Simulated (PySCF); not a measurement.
# GeH3Cl: NMR shieldings

Wanted: NMR shieldings for GeH3Cl (`[Cl][GeH3]`).

Programs: PySCF 2.14.0, with routines of our own; each step states its level. All values are computed. Atoms count from 0.

**Experimental background.**

The values here refer to the free GeH₃Cl molecule, a symmetric top of C₃ᵥ symmetry, and all are compiled values from reference works. The Ge–Cl bond length is 2.150 Å, from infrared and microwave spectroscopy of the gas [3]. The total electric dipole moment in the gas phase is 2.13 ± 0.02 D [2].

Vibrational spectroscopy of the gas gives all six fundamentals, three of species a₁ and three doubly degenerate ones of species e. The Ge–H stretches lie at 2121 cm⁻¹ (ν₁, a₁) and 2129.1 cm⁻¹ (ν₄, e) [1]. The GeH₃ deformations follow at 848 cm⁻¹ (ν₂, a₁) and 874.7 cm⁻¹ (ν₅, e), and the GeH₃ rock at 603.9 cm⁻¹ (ν₆, e) [1]. The lowest fundamental, mainly the Ge–Cl stretch, is at 423 cm⁻¹ (ν₃, a₁) [1]. The two Ge–H stretches are thus only about 8 cm⁻¹ apart, with the degenerate one higher, while the two deformations differ by about 27 cm⁻¹ in the same order.

These are observed fundamentals, and anharmonicity places the two Ge–H stretches some tens of cm⁻¹ below the corresponding harmonic frequencies, with much smaller effects expected for the Ge–Cl stretch. The compiled values suit a general check of a calculation better than a fine test.

Sources

[1] a printed reference work, on vibrational frequencies of small polyatomic molecules
[2] a printed reference work, on gas-phase electric dipole moments of inorganic molecules
[3] a printed reference work, on gas-phase molecular structures, bond lengths and angles

The runs below aren't set against these values.

## 1. The starting structure

5 atoms, charge 0, multiplicity 1; geometry from: GFN2-xTB.

## 2. Geometry optimisation at PBE0-D3(BJ)/def2-SVP

What the job is given:

```
{"job": {"xc": "PBE0", "basis": "def2-SVP", "d3": "d3bj", "grid": 1, "maxiter": 30, "shake": 0.01, "kind": "geom"}, "charge": 0, "multiplicity": 1}
Cl     1.978530    -0.083690     0.111630
Ge    -0.128400    -0.000200    -0.012770
H     -0.719620    -0.544440     1.253210
H     -0.524360     1.429470    -0.204350
H     -0.572580    -0.835120    -1.185610
```

Command:

```sh
$ OMP_NUM_THREADS=1 python heavy_run.py task.json out
```

One launch serves the whole session: the jobs run in the order shown.

Standard output:

```text
step   0  E = -2538.21049375  max force = 0.017998
step   1  E = -2538.21243731  max force = 0.005830
step   2  E = -2538.21269631  max force = 0.002394
step   3  E = -2538.21270758  max force = 0.000789
step   4  E = -2538.21270850  max force = 0.000146
optimisation converged
```

Wall time 5.1 s (1 thread of Arm Neoverse V2, shared host); peak memory 0.3 GiB.

Along the way:

| step | energy from step 0 (eV) | largest force component (eV/Å) |
| --- | --- | --- |
| 0 | 0.0000 | 0.9255 |
| 1 | -0.0529 | 0.2998 |
| 2 | -0.0599 | 0.1231 |
| 3 | -0.0602 | 0.0406 |
| 4 | -0.0603 | 0.0075 |

Distances of close pairs at the start and the end, largest changes first:

| bond | before (Å) | after (Å) | change (Å) |
| --- | --- | --- | --- |
| Cl0–Ge1 | 2.112 | 2.163 | +0.051 |
| Ge1–H3 | 1.496 | 1.535 | +0.039 |
| Ge1–H2 | 1.499 | 1.534 | +0.035 |
| Ge1–H4 | 1.507 | 1.535 | +0.028 |

The end geometry stands in the next job.

| at the end point | value |
| --- | --- |
| point group (found at 0.08 Å tolerance) | C3v |
| rotational constants (GHz, main isotopes) | 77.958, 4.274, 4.273 |
| dipole moment (D) | 1.96 |

## 3. NMR shieldings: PBE0/pcSseg-1 Ge:us-x2c-TZVPall-2c, spin–orbit

What the job is given:

```
{"job": {"kind": "hnmr", "xc": "PBE0", "basis": {"default": "pcSseg-1", "Ge": "us-x2c-TZVPall-2c"}, "rel": "so"}, "charge": 0, "multiplicity": 1}
Cl     2.308092     0.070765     0.115619
Ge     0.155309     0.209214    -0.047208
H     -0.438160    -0.339918     1.256932
H     -0.197664     1.689464    -0.245209
H     -0.268475    -0.635160    -1.256445
```

With the program's defaults for keys left out, this is: PBE0/pcSseg-1 Ge:us-x2c-TZVPall-2c GIAO NMR shielding, X2C with spin-orbit coupling, screened-nuclear two-electron part, Gaussian nuclei, gas phase.

Standard output:

```text
spin-free SCF
coarse grid: 21152 points
cycle   1  E = -2561.6222444937  dE = -8.367e-02  |g| = 5.251e-01  |ddm| = 2.098e+00
cycle   2  E = -2561.5988112784  dE =  2.343e-02  |g| = 6.962e-01  |ddm| = 7.943e-01
cycle   3  E = -2561.6572441248  dE = -5.843e-02  |g| = 9.714e-03  |ddm| = 4.460e-01
cycle   4  E = -2561.6572578945  dE = -1.377e-05  |g| = 6.294e-03  |ddm| = 1.504e-02
cycle   5  E = -2561.6572685255  dE = -1.063e-05  |g| = 9.721e-04  |ddm| = 6.524e-03
cycle   6  E = -2561.6572687235  dE = -1.980e-07  |g| = 1.343e-04  |ddm| = 9.239e-04
final grid: 40904 points
cycle   7  E = -2561.6572151661  dE = -2.025e-08  |g| = 1.313e-04  |ddm| = 3.976e-04
cycle   8  E = -2561.6572151661  dE =  2.319e-11  |g| = 1.421e-04  |ddm| = 2.223e-04
cycle   9  E = -2561.6572151690  dE = -2.856e-09  |g| = 4.585e-06  |ddm| = 1.094e-04
converged SCF energy = -2561.6572151690
two-component SCF
cycle   1  E = -2561.6200635938  dE = -2.562e+03  |FDS-SDF| = 5.387e+00
cycle   2  E = -2561.6986701247  dE = -7.861e-02  |FDS-SDF| = 6.767e-02
cycle   3  E = -2561.6987185751  dE = -4.845e-05  |FDS-SDF| = 1.524e-03
cycle   4  E = -2561.6987194309  dE = -8.558e-07  |FDS-SDF| = 4.688e-04
cycle   5  E = -2561.6987194769  dE = -4.596e-08  |FDS-SDF| = 3.367e-04
cycle   6  E = -2561.6987194910  dE = -1.416e-08  |FDS-SDF| = 4.266e-05
converged, E = -2561.6987194910

Field gradients (au) and densities at the nuclei (bohr^-3)
atom        Vxx        Vyy        Vzz        centre      nuclear mean
  0 Cl    -1.3285    -1.3297     2.6582       2817.091       2817.039
  1 Ge    -1.0291    -1.0313     2.0604      28292.812      28278.064
  2 H     -0.0651    -0.0686     0.1337          0.338          0.338
  3 H     -0.0651    -0.0685     0.1336          0.338          0.338
  4 H     -0.0651    -0.0685     0.1336          0.338          0.338
without picture change
  1 Ge                           2.1250                     41208.594

Core orbital energies (eV)
atom   shell        mean    spread
  0 Cl 1s        -2777.114   0.000
  0 Cl 2s         -260.804   0.000
  0 Cl 3s          -22.640   0.000
  0 Cl 2p1/2      -198.646   0.000
  0 Cl 2p3/2      -196.964   0.118
  1 Ge 1s       -11008.208   0.000
  1 Ge 2s        -1392.955   0.000
  1 Ge 3s         -177.480   0.000
  1 Ge 4s          -17.621   0.000
  1 Ge 2p1/2     -1237.637   0.000
  1 Ge 2p3/2     -1205.930   0.027
  1 Ge 3p1/2      -125.840   0.000
  1 Ge 3p3/2      -121.517   0.082
  1 Ge 3d3/2       -34.031   0.097
  1 Ge 3d5/2       -33.458   0.137

Shielding tensors (ppm)
atom      isotropic    diamagn.    paramagn.     s11        s22        s33       span
  0 Cl     1023.39     1122.92      -99.53    1023.24    1023.36    1023.57       0.33
  1 Ge     1650.85     2649.79     -998.95    1567.39    1568.09    1817.07     249.68
  2 H        25.70       27.12       -1.42      18.67      21.75      36.68      18.01
  3 H        25.70       26.94       -1.24      18.68      21.75      36.68      18.00
  4 H        25.70       27.09       -1.39      18.67      21.75      36.68      18.00
```

It took 17 s on 1 thread of Arm Neoverse V2, shared host; peak memory 0.77 GiB.

From this job:

| quantity | value |
| --- | --- |
| energy from spin-orbit coupling | -0.0415 Eh |

## 4. NMR shieldings: PBE0/pcSseg-1 Ge:us-x2c-TZVPall-2c, spin-free

What the job is given:

```
{"job": {"kind": "hnmr", "xc": "PBE0", "basis": {"default": "pcSseg-1", "Ge": "us-x2c-TZVPall-2c"}, "rel": "sf"}, "charge": 0, "multiplicity": 1}
Cl     2.308092     0.070765     0.115619
Ge     0.155309     0.209214    -0.047208
H     -0.438160    -0.339918     1.256932
H     -0.197664     1.689464    -0.245209
H     -0.268475    -0.635160    -1.256445
```

Method: PBE0/pcSseg-1 Ge:us-x2c-TZVPall-2c GIAO NMR shielding, spin-free X2C, Gaussian nuclei, gas phase.

Standard output:

```text
spin-free SCF
coarse grid: 21152 points
cycle   1  E = -2561.6222444937  dE = -8.367e-02  |g| = 5.251e-01  |ddm| = 2.098e+00
cycle   2  E = -2561.5988112784  dE =  2.343e-02  |g| = 6.962e-01  |ddm| = 7.943e-01
cycle   3  E = -2561.6572441248  dE = -5.843e-02  |g| = 9.714e-03  |ddm| = 4.460e-01
cycle   4  E = -2561.6572578945  dE = -1.377e-05  |g| = 6.294e-03  |ddm| = 1.504e-02
cycle   5  E = -2561.6572685255  dE = -1.063e-05  |g| = 9.721e-04  |ddm| = 6.524e-03
cycle   6  E = -2561.6572687235  dE = -1.980e-07  |g| = 1.343e-04  |ddm| = 9.239e-04
final grid: 40904 points
cycle   7  E = -2561.6572151661  dE = -2.025e-08  |g| = 1.313e-04  |ddm| = 3.976e-04
cycle   8  E = -2561.6572151661  dE =  2.319e-11  |g| = 1.421e-04  |ddm| = 2.223e-04
cycle   9  E = -2561.6572151690  dE = -2.856e-09  |g| = 4.585e-06  |ddm| = 1.094e-04
converged SCF energy = -2561.6572151690
check of the scalar solution
cycle   1  E = -2561.6572151690  dE = -2.562e+03  |FDS-SDF| = 4.585e-06
cycle   2  E = -2561.6572151690  dE = -1.501e-11  |FDS-SDF| = 3.005e-06
converged, E = -2561.6572151690

Field gradients (au) and densities at the nuclei (bohr^-3)
atom        Vxx        Vyy        Vzz        centre      nuclear mean
  0 Cl    -1.3285    -1.3298     2.6583       2817.107       2817.055
  1 Ge    -1.0289    -1.0312     2.0601      28291.466      28276.719
  2 H     -0.0652    -0.0686     0.1337          0.338          0.338
  3 H     -0.0651    -0.0685     0.1336          0.338          0.338
  4 H     -0.0651    -0.0685     0.1337          0.338          0.338
without picture change
  1 Ge                           2.1252                     41208.876

Core orbital energies (eV)
atom   shell        mean    spread
  0 Cl 1s        -2777.113   0.000
  0 Cl 2s         -260.804   0.000
  0 Cl 3s          -22.640   0.000
  0 Cl 2p         -197.523   0.183
  1 Ge 1s       -11008.340   0.000
  1 Ge 2s        -1392.979   0.000
  1 Ge 3s         -177.482   0.000
  1 Ge 4s          -17.622   0.000
  1 Ge 2p        -1216.363   0.040
  1 Ge 3p         -122.938   0.124
  1 Ge 3d          -33.687   0.177

Shielding tensors (ppm)
atom      isotropic    diamagn.    paramagn.     s11        s22        s33       span
  0 Cl     1034.37     1140.54     -106.16    1031.70    1031.98    1039.44       7.74
  1 Ge     1447.48     2766.02    -1318.53    1353.66    1354.37    1634.42     280.76
  2 H        25.79       27.16       -1.37      19.06      21.50      36.82      17.76
  3 H        25.79       26.98       -1.19      19.07      21.49      36.82      17.75
  4 H        25.79       27.13       -1.34      19.07      21.49      36.82      17.75
```

Wall time 5.4 s (1 thread of Arm Neoverse V2, shared host); peak memory 0.63 GiB.

## 5. Shieldings side by side

| run | Ge1 | Cl0 | H2 | H4 | H3 | time |
| --- | --- | --- | --- | --- | --- | --- |
| step 3, PBE0/pcSseg-1 Ge:us-x2c-TZVPall-2c, spin–orbit | 1650.8 | 1023.4 | 25.7 | 25.7 | 25.7 | 17 s |
| step 4, PBE0/pcSseg-1 Ge:us-x2c-TZVPall-2c, spin-free | 1447.5 | 1034.4 | 25.8 | 25.8 | 25.8 | 5.4 s |

## 6. Summary of results

| quantity | value |
| --- | --- |
| point group | C3v |
| rotational constants (main isotopes) | 77.96, 4.27, 4.27 GHz |
| energy from spin-orbit coupling (step 3, PBE0/pcSseg-1 Ge:us-x2c-TZVPall-2c, spin–orbit) | -0.0415 Eh |
| shieldings (step 3, PBE0/pcSseg-1 Ge:us-x2c-TZVPall-2c, spin–orbit) | Cl0 1023.4, Ge1 1650.8, H2 25.7, H3 25.7, H4 25.7 ppm |
| shieldings (step 4, PBE0/pcSseg-1 Ge:us-x2c-TZVPall-2c, spin-free) | Cl0 1034.4, Ge1 1447.5, H2 25.8, H3 25.8, H4 25.8 ppm |

**Reading.** Over 4 steps the energy fell by 0.060 eV; of the close pairs, Cl0–Ge1 changed most, 2.112 to 2.163 Å. In step 3, Ge1 has the widest tensor, 250 ppm. Ge1 moves most between the runs, by 203 ppm; the labels say what changes from run to run.
